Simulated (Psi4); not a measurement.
# MN15/6-31G(d) (spherical functions, sweep point 7) run of PF3 (phosphorus trifluoride), part 2 of 2

Psi4 1.11. Earlier steps stand in the parts before.

### 3 The doublet cation

The input, calc.inp:

```
memory 1600 mb

molecule {
  1 2
  F      1.57678748    -1.25326637     1.65256550
  P     -0.56219352     0.59450784     0.74133956
  F     -2.00670017    -1.31619425    -1.01459396
  F      0.99210622     1.97514175    -1.37950007
  units bohr
  symmetry c1
}

set basis 6-31G*
set reference uks
set puream true
set scf_type pk
set dft_radial_points 150
set dft_spherical_points 974
set maxiter 150

energy("mn15")
print_variables()
```

On the command line:

```
$ psi4 calc.inp calc.out -n 1
```

calc.out:

```text
Psi4 1.11 release

   => Loading Basis Set <=

    Name: 6-31G*
    Role: ORBITAL
    Keyword: BASIS

         ---------------------------------------------------------
                                   SCF
                              UKS Reference
                        1 Threads,   1525 MiB Core
         ---------------------------------------------------------

  ==> Geometry <==

    Molecular point group: c1
    Full point group: C1

    Geometry (in Bohr), charge = 1, multiplicity = 2:

       Center              X                  Y                   Z               Mass
    ------------   -----------------  -----------------  -----------------  -----------------
         F            1.653319793989    -1.334238498269     1.551686554028    18.998403162730
         P           -0.485661206011     0.513535711731     0.640460614028    30.973761998420
         F           -1.930167856011    -1.397166378269    -1.115472905972    18.998403162730
         F            1.068638533989     1.894169621731    -1.480379015972    18.998403162730

  Running in c1 symmetry.

  Rotational constants: A =      0.25828  B =      0.25827  C =      0.15876 [cm^-1]
  Rotational constants: A =   7743.11267  B =   7742.64725  C =   4759.56529 [MHz]
  Nuclear repulsion =  190.762092295132391

  Charge       = 1
  Multiplicity = 2
  Electrons    = 41
  Nalpha       = 21
  Nbeta        = 20

  ==> Algorithm <==

  SCF Algorithm Type is PK.
  DIIS enabled.
  MOM disabled.
  Fractional occupation disabled.
  Guess Type is SAD.
  Energy threshold   = 1.00e-06
  Density threshold  = 1.00e-06
  Integral threshold = 1.00e-12

  ==> Primary Basis <==

  Basis Set: 6-31G*
    Blend: 6-31G*
    Number of shells: 26
    Number of basis functions: 60
    Number of Cartesian functions: 64
    Spherical Harmonics?: true
    Max angular momentum: 2

  ==> DFT Potential <==

   => LibXC <=

    Version 7.1.2

   => Composite Functional: MN15 <=

   MN15 Hybrid Meta-GGA Exchange-Correlation Functional

    Deriv               =              1
    GGA                 =           TRUE
    Meta                =           TRUE

    Exchange Hybrid     =           TRUE
    MP2 Hybrid          =          FALSE

   => Exchange Functionals <=

    1.0000   XC_HYB_MGGA_X_MN15

   => Exact (HF) Exchange <=

    0.4400               HF

   => Correlation Functionals <=

    1.0000   XC_MGGA_C_MN15

   => LibXC Density Thresholds  <==

    XC_MGGA_C_MN15:  1.00E-15
    XC_HYB_MGGA_X_MN15:  1.00E-15

   => Molecular Quadrature <=

    Radial Scheme          =       TREUTLER
    Pruning Scheme         =           NONE
    Nuclear Scheme         =       TREUTLER

    Blocking Scheme        =         OCTREE
    BS radius alpha        =              1
    Pruning alpha          =              1
    Radial Points          =            150
    Spherical Points       =            974
    Total Points           =         557001
    Total Blocks           =           3891
    Max Points             =            256
    Max Functions          =             58
    Weights Tolerance      =       1.00E-15

  ==> Integral Setup <==

  Using in-core PK algorithm.
   Calculation information:
      Number of atoms:                   4
      Number of AO shells:              26
      Number of primitives:             72
      Number of atomic orbitals:        64
      Number of basis functions:        60

      Integral cutoff                 1.00e-12
      Number of threads:                 1

  Performing in-core PK
  Using 3350730 doubles for integral storage.
  We computed 58015 shell quartets total.
  Whereas there are 61776 unique shell quartets.

  ==> DiskJK: Disk-Based J/K Matrices <==

    J tasked:                  Yes
    K tasked:                  Yes
    wK tasked:                  No
    Memory [MiB]:               98
    Schwarz Cutoff:          1E-12

  Cached 50.0% of DFT collocation blocks in 1.024 [GiB].

  Minimum eigenvalue in the overlap matrix is 4.3869301726E-02.
  Reciprocal condition number of the overlap matrix is 1.3245052417E-02.
    Using symmetric orthogonalization.

  ==> Pre-Iterations <==

  SCF Guess: Superposition of Atomic Densities via on-the-fly atomic UHF (no occupation information).

   -------------------------
    Irrep   Nso     Nmo
   -------------------------
     A         60      60
   -------------------------
    Total      60      60
   -------------------------

  ==> Iterations <==

                        Total Energy        Delta E     RMS |[F,P]|

   @UKS iter SAD:  -640.22683192651527   -6.40227e+02   0.00000e+00
   @UKS iter   1:  -639.99647893033978    2.30353e-01   9.13813e-03 DIIS/ADIIS
   @UKS iter   2:  -639.82805681661250    1.68422e-01   1.54780e-02 DIIS/ADIIS
   @UKS iter   3:  -640.12385003640588   -2.95793e-01   5.82053e-04 DIIS/ADIIS
   @UKS iter   4:  -640.12444147964993   -5.91443e-04   1.12774e-04 DIIS/ADIIS
   @UKS iter   5:  -640.12447124647247   -2.97668e-05   2.18621e-05 DIIS
   @UKS iter   6:  -640.12447319273213   -1.94626e-06   4.07125e-06 DIIS
   @UKS iter   7:  -640.12447325008338   -5.73513e-08   3.91608e-06 DIIS
   @UKS iter   8:  -640.12447327025859   -2.01752e-08   1.20646e-06 DIIS
   @UKS iter   9:  -640.12447327359723   -3.33864e-09   1.94495e-07 DIIS
  Energy and wave function converged.

  ==> Post-Iterations <==

   Electrons on quadrature grid:
      Nalpha   =   21.0000000004 ; deviation = 4.432e-10
      Nbeta    =   19.9999999963 ; deviation = -3.732e-09
      Ntotal   =   40.9999999967 ; deviation = -3.289e-09

   @Spin Contamination Metric:   1.819850113E-03
   @S^2 Expected:                7.500000000E-01
   @S^2 Observed:                7.518198501E-01
   @S   Expected:                5.000000000E-01
   @S   Observed:                5.000000000E-01

    Orbital Energies [Eh]
    ---------------------

    Alpha Occupied:

       1A    -76.683189     2A    -24.635901     3A    -24.635775
       4A    -24.635764     5A     -6.906538     6A     -5.271787
       7A     -5.271234     8A     -5.271234     9A     -1.608903
      10A     -1.549491    11A     -1.549471    12A     -1.016033
      13A     -0.901496    14A     -0.901490    15A     -0.880786
      16A     -0.823805    17A     -0.823799    18A     -0.782433
      19A     -0.782424    20A     -0.766005    21A     -0.708440

    Alpha Virtual:

      22A     -0.289928    23A     -0.289922    24A     -0.111556
      25A     -0.006362    26A      0.092080    27A      0.094139
      28A      0.094147    29A      0.269143    30A      0.269148
      31A      0.269159    32A      0.594569    33A      0.594617
      34A      0.915379    35A      0.915388    36A      0.940102
      37A      0.995169    38A      0.995174    39A      1.042173
      40A      1.045471    41A      1.149236    42A      1.149244
      43A      1.421970    44A      1.421972    45A      1.518976
      46A      1.525189    47A      1.556543    48A      1.556546
      49A      1.570260    50A      1.570263    51A      1.646946
      52A      1.646971    53A      1.652048    54A      1.774431
      55A      1.805131    56A      1.805146    57A      1.875448
      58A      2.392455    59A      2.591759    60A      2.591844

    Beta Occupied:

       1A    -76.680357     2A    -24.632710     3A    -24.632592
       4A    -24.632581     5A     -6.903598     6A     -5.270454
       7A     -5.270454     8A     -5.265824     9A     -1.601730
      10A     -1.542177    11A     -1.542155    12A     -0.992286
      13A     -0.886716    14A     -0.886712    15A     -0.856899
      16A     -0.810110    17A     -0.810107    18A     -0.774439
      19A     -0.774428    20A     -0.762033

    Beta Virtual:

      21A     -0.511037    22A     -0.240964    23A     -0.240960
      24A     -0.098726    25A      0.040607    26A      0.106809
      27A      0.109103    28A      0.109112    29A      0.307945
      30A      0.307950    31A      0.352640    32A      0.637264
      33A      0.637310    34A      0.921374    35A      0.921383
      36A      0.945956    37A      1.007444    38A      1.007450
      39A      1.042934    40A      1.059967    41A      1.153015
      42A      1.153023    43A      1.426225    44A      1.426227
      45A      1.520519    46A      1.527520    47A      1.558996
      48A      1.559001    49A      1.574642    50A      1.574643
      51A      1.648780    52A      1.648805    53A      1.652049
      54A      1.780554    55A      1.814309    56A      1.814324
      57A      1.884171    58A      2.393887    59A      2.600702
      60A      2.600791

    Final Occupation by Irrep:
              A
    DOCC [    20 ]
    SOCC [     1 ]
    NA   [    21 ]
    NB   [    20 ]

  @UKS Final Energy:  -640.12447327359723

   => Energetics <=

    Nuclear Repulsion Energy =            190.7620922951323905
    One-Electron Energy =               -1255.8082464716123923
    Two-Electron Energy =                 455.7871031299126798
    DFT Exchange-Correlation Energy =     -30.8654222270298426
    Empirical Dispersion Energy =           0.0000000000000000
    VV10 Nonlocal Energy =                  0.0000000000000000
    Total Energy =                       -640.1244732735972320

  UHF NO Occupations:
  HONO-2 :   19  A 1.9998874
  HONO-1 :   20  A 1.9994589
  HONO-0 :   21  A 1.0000000
  LUNO+0 :   22  A 0.0005411
  LUNO+1 :   23  A 0.0001126
  LUNO+2 :   24  A 0.0001126
  LUNO+3 :   25  A 0.0000602

Computation Completed

Properties will be evaluated at   0.000000,   0.000000,   0.000000 [a0]

Properties computed using the SCF density matrix

 Multipole Moments:

 ------------------------------------------------------------------------------------
     Multipole            Electronic (a.u.)      Nuclear  (a.u.)        Total (a.u.)
 ------------------------------------------------------------------------------------

 L = 1.  Multiply by 2.5417464519 to convert [e a0] to [Debye]
 Dipole X            :         -0.5353041           -0.1588038           -0.6941079
 Dipole Y            :          0.5661018            0.1679184            0.7340202
 Dipole Z            :          0.7060256            0.2094209            0.9154465
 Magnitude           :                                                    1.3633098

 ------------------------------------------------------------------------------------

	total time  =         22 seconds =       0.37 minutes

  Variable Map:
  ----------------------------------------------------------------------------
  "CURRENT ENERGY"              =>    -640.124473273597
  "CURRENT REFERENCE ENERGY"    =>    -640.124473273597
  "DD SOLVATION ENERGY"         =>       0.000000000000
  "DFT FUNCTIONAL TOTAL ENERGY" =>    -640.124473273597
  "DFT TOTAL ENERGY"            =>    -640.124473273597
  "DFT VV10 ENERGY"             =>       0.000000000000
  "DFT XC ENERGY"               =>     -30.865422227030
  "GRID ELECTRONS ALPHA"        =>      21.000000000443
  "GRID ELECTRONS BETA"         =>      19.999999996268
  "GRID ELECTRONS TOTAL"        =>      40.999999996711
  "NUCLEAR REPULSION ENERGY"    =>     190.762092295132
  "ONE-ELECTRON ENERGY"         =>   -1255.808246471612
  "PCM POLARIZATION ENERGY"     =>       0.000000000000
  "PE ENERGY"                   =>       0.000000000000
  "SCF ITERATION ENERGY"        =>    -640.124473273597
  "SCF ITERATIONS"              =>       9.000000000000
  "SCF TOTAL ENERGY"            =>    -640.124473273597
  "TWO-ELECTRON ENERGY"         =>     455.787103129913
  "XC GRID RADIAL POINTS"       =>     150.000000000000
  "XC GRID SPHERICAL POINTS"    =>     974.000000000000
  "XC GRID TOTAL POINTS"        =>  557001.000000000000

  Array Variable Map:
  ----------------------------------------------------------------------------
  "CURRENT DIPOLE"              =>      -0.694107927248 ... 0.915446493299 1 by 3
  "SCF DIPOLE"                  =>      -0.694107927248 ... 0.915446493299 1 by 3
  "SCF TOTAL ENERGIES"          =>    -640.226831926515 ... -640.124473273597 1 by 10

    Psi4 run time: 0:00:21.89
```

Wall time 23 s (1 thread of Intel Xeon 6975P-C (Granite Rapids), shared host); peak memory 1.3 GiB.

### 4 Results

The summary covers parts 1 to 2.

Level: MN15/6-31G* (spherical functions, sweep point 7).

| quantity | value |
| --- | --- |
| singlet PF3: total energy | -640.55978 Eh |
| singlet PF3: dipole moment | 0.95 D |
| singlet PF3: HOMO energy | -9.51 eV |
| singlet PF3: LUMO energy | 1.09 eV |
| singlet PF3: HOMO–LUMO gap | 10.60 eV |
| doublet cation: total energy | -640.12447 Eh |
| doublet cation: HOMO energy (highest over α and β) | -19.28 eV |
| doublet cation: LUMO energy (lowest over α and β) | -13.91 eV |
| doublet cation: ⟨S²⟩ | 0.752 |
| vertical ionisation energy (to the doublet cation) | 11.845 eV |

The vertical ionisation energy comes to 11.85 eV (1143 kJ/mol). −ε(HOMO) before ionisation, 9.51 eV, is 2.34 eV below this ionisation energy.
